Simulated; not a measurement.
**Cr (Im-3m): electronic structure**

Aim: bands, density of states, charges and moments of Cr (Im-3m) at its relaxed cell. Whether the element takes this structure at low temperature is a separate question.

Computed with an electronic-structure code (DFT PBE, scalar-relativistic, plane waves, PAW, unless a step's input says otherwise).

**1. The starting structure**

Symmetry: Im-3m, No. 229, cubic system. Conventional cell: a = 2.866 Å, b = 2.866 Å, c = 2.866 Å, α = 90.00°, β = 90.00°, γ = 90.00°. Around Cr (site symmetry m-3m) lie 8 Cr at 2.48 Å.

Coordinates:

```cif
data_structure
_symmetry_space_group_name_H-M 'Im-3m'
_symmetry_Int_Tables_number 229
_cell_length_a 2.8664
_cell_length_b 2.8664
_cell_length_c 2.8664
_cell_angle_alpha 90.000
_cell_angle_beta 90.000
_cell_angle_gamma 90.000
_cell_volume 23.55
loop_
_atom_site_label
_atom_site_type_symbol
_atom_site_symmetry_multiplicity
_atom_site_Wyckoff_symbol
_atom_site_fract_x
_atom_site_fract_y
_atom_site_fract_z
_atom_site_occupancy
Cr1 Cr 2 a 0.00000 0.00000 0.00000 1
```

Starting moments: Cr 1.13, -1.13 μB.

**2. A single point with the electronic structure**

File input.yaml:

```yaml
crystal:
  lattice:
    - [2.8664304183, 0.0, 0.0]
    - [0.0, 2.8664304183, 0.0]
    - [0.0, 0.0, 2.8664304183]
  atoms:
    - { symbol: Cr, position: [0.0, 0.0, 0.0], spin: 1.13 }
    - { symbol: Cr, position: [0.5, 0.5, 0.5], spin: -1.13 }
basis:
  ecutwfc: 420
  ecutrho_ratio: 4
kpoints:
  mp_grid: { grid: [16, 16, 16] }
  band_path:
    path:
      - [[0.0, 0.0, 0.0], [0.0, 1.0, 0.0], [0.5, 0.5, 0.0], [0.0, 0.0, 0.0], [0.5, 0.5, 0.5], [0.0, 1.0, 0.0]]
      - [[0.5, 0.5, 0.5], [0.5, 0.5, 0.0]]
    npoints: 14
hamiltonian:
  xc: pbe
scf:
  occupations: { method: gaussian, width: 0.05 }
  lower_state_search: "off"
  n_extra_bands: 14
output:
  forces: true
  stress: true
  eigenvalues: true
  populations: true
  dos: { projected: true, de: 0.02, nscf_kmesh: { grid: [24, 24, 24] } }
  bader: true
magnetization:
  spin_polarized: true
checkpoint:
  read: start.run
  write: ck
  compress: false
  write_wavefunctions: false
  write_every: 100000
```

The run starts from a saved state of the same cell, the folder start.run.

Started as:

```bash
dft run input.yaml --threads 1 --pin off --max-ram 2560MiB --backend cpu --events-out ev --progress --plain --runs-dir out
```

Q: Predict the outcome of this session. Wanted: pressure; gap; states at the Fermi level; spin moments in spheres.

As calculated:

```
                 quantity                                                                     value
                 pressure                                                                  0.02 GPa
                      gap                                                              none (metal)
states at the Fermi level  about 1.1 (mean within 0.5 eV; 0.59 at the level itself) per eV per cell
  spin moments in spheres                                                         Cr 1.02, -1.02 μB
```

**Reading.** Only this one magnetic order is considered here. Bands cross the Fermi level, so it is a metal at this level. Measured lattice constant a of Cr: 2.884 Å (298 K; a printed reference work, textbook). This calculation gives 2.866 Å (-0.6 %). The calculation is for 0 K without zero-point motion.

**Sources of the measured values.**

From a printed reference work, textbook, for a bulk crystal of Cr at 298 K: lattice constant a 2.884 Å.

Cost: the run behind this (2 atoms in its input, 2 SCF iterations) took 75 s on one thread of Arm Neoverse N1, with a peak memory of 0.52 GiB. The host was shared with other jobs. The program was a development build.
